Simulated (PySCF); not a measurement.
# NaBr (SMILES [Na][Br]): SCS-MP2/cc-pVTZ

Aim: the vertical ionisation energy of NaBr at SCS-MP2/cc-pVTZ, from 2 runs. 

Program for the calculation: PySCF 2.14.0.

4 further runs of the same task are left out: 4 set aside as unsound or not needed.

**Experimental background.**

The values below are compiled figures from reference works for the free diatomic molecule, not for the rock-salt crystal. They serve as a general guide rather than as fine tests of a calculation.

The equilibrium bond length is $250.2\ \mathrm{pm}$ for $\mathrm{Na^{79}Br}$ [3]; a rounded value of $2.50\ \text{Å}$ is also given [2].

The electric dipole moment is listed as $9.09\ \mathrm{D}$ [2], as $9.12\ \mathrm{D}$ [4] and, for $\mathrm{Na^{79}Br}$, as $30.44 \times 10^{-30}\ \mathrm{C\,m}$ [3]. All three correspond to about $9.1\ \mathrm{D}$.

For the stretching vibration, the harmonic frequency is given as $302\ \mathrm{cm^{-1}}$ [6]. The value of $298.5\ \mathrm{cm^{-1}}$ for $\mathrm{Na^{79}Br}$ [3] is listed as a fundamental but is most likely a harmonic frequency too. Anharmonicity places the true fundamental roughly 2 to 3 $\mathrm{cm^{-1}}$ below the harmonic frequency, so both values are best compared with a calculated harmonic frequency.

The dissociation energy $D_e$ of $\mathrm{Na^{79}Br}$ to neutral atoms is $360\ \mathrm{kJ\,mol^{-1}}$ [3]. An experimental bond energy of $88.5\ \mathrm{kcal\,mol^{-1}}$ [5] is higher by about $10\ \mathrm{kJ\,mol^{-1}}$. Two corrections matter in a comparison with theory. Zero-point motion makes the energy measured from the lowest vibrational level about $2\ \mathrm{kJ\,mol^{-1}}$ smaller than $D_e$. Spin-orbit splitting in the free bromine atom lowers the dissociation limit, so that a calculation without it overestimates the dissociation energy by about $15\ \mathrm{kJ\,mol^{-1}}$.

The electron affinity of the molecule is $0.788 \pm 0.01\ \mathrm{eV}$ [1]. The nuclear quadrupole coupling constant of $^{79}\mathrm{Br}$ has a magnitude of about $58\ \mathrm{MHz}$ [7], a rounded older value.

Sources

[1] a printed reference work, on electron affinities of molecules and radicals
[2] a printed reference work, on thermodynamic properties and molecular dipole moments tables
[3] a printed reference work, on ionic bonding in gas-phase alkali halide molecules
[4] a printed reference work, on molecular shape, bond polarity and dipole moments
[5] a printed reference work, on polar covalence and bond energies of gaseous halides
[6] a printed reference work, on vibrational frequencies versus valence and coordination number
[7] a printed reference work, on nuclear quadrupole coupling in diatomic halides

The runs below aren't set against these values.

**1. Starting point**

NaBr has 2 atoms, charge 0, and is taken as a singlet. SMILES: `[Na][Br]`. The coordinates come from a PBE0-D4/def2-TZVP relaxation.

Bond lengths: Na1–Br2 2.507 Å.

**2. A single-point energy at SCS-MP2/cc-pVTZ**

File run.py:

```python
# [Na][Br]
from pyscf import gto, mp

mol = gto.M(
    atom='''
Na     1.067110    -0.379380     0.537360
Br    -1.067110     0.379380    -0.537360
''',
    max_memory=1860,
    basis='cc-pvtz',
    verbose=3,
    spin=0,
)

mf = mol.RHF()
mf.conv_tol = 1e-10
mf.kernel()
if not mf.converged:
    mf = mf.newton().run(mf.mo_coeff, mf.mo_occ)

pt = mp.MP2(mf, frozen=10).run()
etot = mf.e_tot + 1.2 * pt.e_corr_os + pt.e_corr_ss / 3
print(f'total energy: {etot:.8f} hartree')
```

Launch:

```
$ OMP_NUM_THREADS=1 python run.py
```

Output:

```text
converged SCF energy = -2734.40512451334
E(RMP2) = -2734.65066359437  E_corr = -0.245539081033675
E(SCS-RMP2) = -2734.63777928643  E_corr = -0.232654773093315
total energy: -2734.63777929 hartree
```

Run time: 2.3 s. Hardware: 1 thread of Arm Neoverse V1, shared host; peak memory 0.17 GiB.

**3. The doublet cation, same level**

File job.py:

```python
from pyscf import gto, mp

mol = gto.M(
    atom='Na 1.067110 -0.379380 0.537360; Br -1.067110 0.379380 -0.537360',
    charge=1,
    max_memory=1860,
    verbose=4,
    spin=1,
    basis='cc-pvtz',
)

calc0 = mol.UHF()
calc0.conv_tol = 1e-10
calc0.kernel()
if not calc0.converged:
    calc0 = calc0.newton().run(calc0.mo_coeff, calc0.mo_occ)

pt = mp.MP2(calc0, frozen=10).run()
etot = calc0.e_tot + 1.2 * pt.e_corr_os + pt.e_corr_ss / 3
print('Final energy', etot)
```

Launch:

```
$ OMP_NUM_THREADS=1 python job.py
```

Output:

```text
PySCF version 2.14.0

[INPUT] num. atoms = 2
[INPUT] num. electrons = 45
[INPUT] charge = 1
[INPUT] spin (= nelec alpha-beta = 2S) = 1
[INPUT] symmetry False subgroup None
[INPUT] Mole.unit = angstrom
[INPUT] Symbol           X                Y                Z      unit          X                Y                Z       unit  Magmom
[INPUT]  1 Na     1.067110000000  -0.379380000000   0.537360000000 AA    2.016545644785  -0.716924297137   1.015463230296 Bohr   0.0
[INPUT]  2 Br    -1.067110000000   0.379380000000  -0.537360000000 AA   -2.016545644785   0.716924297137  -1.015463230296 Bohr   0.0

nuclear repulsion = 81.2619592988511
number of shells = 19
number of NR pGTOs = 174
number of NR cGTOs = 77
basis = cc-pvtz
ecp = {}

******** <class 'pyscf.scf.uhf.UHF'> ********
method = UHF
initial guess = minao
damping factor = 0
level_shift factor = 0
DIIS = <class 'pyscf.scf.diis.CDIIS'>
diis_start_cycle = 1
diis_space = 8
diis_damp = 0
SCF conv_tol = 1e-10
SCF conv_tol_grad = None
SCF max_cycles = 50
direct_scf = True
direct_scf_tol = 1e-13
number electrons alpha = 23  beta = 22
Set gradient conv threshold to 1e-05
init E= -2733.16699525393
[... the frontier-level lines of each cycle are left out ...]


cycle= 1 E= -2734.10508465792  delta_E= -0.938  |g|= 0.153  |ddm|= 0.864
cycle= 2 E= -2734.12167290358  delta_E= -0.0166  |g|= 0.0636  |ddm|= 0.208
cycle= 3 E= -2734.12303343039  delta_E= -0.00136  |g|= 0.018  |ddm|= 0.051
cycle= 4 E= -2734.12327969912  delta_E= -0.000246  |g|= 0.00372  |ddm|= 0.0244
cycle= 5 E= -2734.12329203941  delta_E= -1.23e-05  |g|= 0.000719  |ddm|= 0.00429
cycle= 6 E= -2734.12329259475  delta_E= -5.55e-07  |g|= 0.000166  |ddm|= 0.00122
cycle= 7 E= -2734.1232926273  delta_E= -3.25e-08  |g|= 4.65e-05  |ddm|= 0.000278
cycle= 8 E= -2734.12329263061  delta_E= -3.31e-09  |g|= 1.19e-05  |ddm|= 8.78e-05
cycle= 9 E= -2734.12329263086  delta_E= -2.55e-10  |g|= 2.06e-06  |ddm|= 3.03e-05
cycle= 10 E= -2734.12329263087  delta_E= -6.37e-12  |g|= 4.73e-07  |ddm|= 4.57e-06
Extra cycle  E= -2734.12329263087  delta_E= 1.36e-12  |g|= 2.34e-07  |ddm|= 6e-07
converged SCF energy = -2734.12329263087  <S^2> = 0.75880412  2S+1 = 2.0087848

******** <class 'pyscf.mp.ump2.UMP2'> ********
nocc = (np.int64(13), np.int64(12)), nmo = (67, 67)
frozen orbitals 10
E(UMP2) = -2734.3308953977  E_corr = -0.207602766834069
E(SCS-UMP2) = -2734.32142305602  E_corr = -0.198130425150439
E_corr(same-spin) = -0.0588379558274355
E_corr(oppo-spin) = -0.148764811006634
Final energy -2734.3214230560197
```

It took 2.9 s on 1 thread of Arm Neoverse V1, shared host; peak memory 0.18 GiB.

**4. Results**

Level: SCS-MP2/cc-pVTZ, 10 core orbitals frozen.

```
                                                                  quantity           value
                                                singlet NaBr: total energy  -2734.63778 Eh
                        singlet NaBr: dipole moment (Hartree–Fock density)          9.42 D
                         singlet NaBr: HOMO energy (Hartree–Fock orbitals)        -8.97 eV
                         singlet NaBr: LUMO energy (Hartree–Fock orbitals)        -0.49 eV
                       singlet NaBr: HOMO–LUMO gap (Hartree–Fock orbitals)         8.47 eV
                singlet NaBr: correlation energy (10 core orbitals frozen)      -232.7 mEh
                                              doublet cation: total energy  -2734.32142 Eh
doublet cation: HOMO energy (Hartree–Fock orbitals) (highest over α and β)       -17.22 eV
 doublet cation: LUMO energy (Hartree–Fock orbitals) (lowest over α and β)        -6.63 eV
              doublet cation: correlation energy (10 core orbitals frozen)      -198.1 mEh
                         doublet cation: ⟨S²⟩ of the reference determinant           0.759
                        vertical ionisation energy (to the doublet cation)        8.608 eV
```

The vertical ionisation energy comes to 8.61 eV (199 kcal/mol).
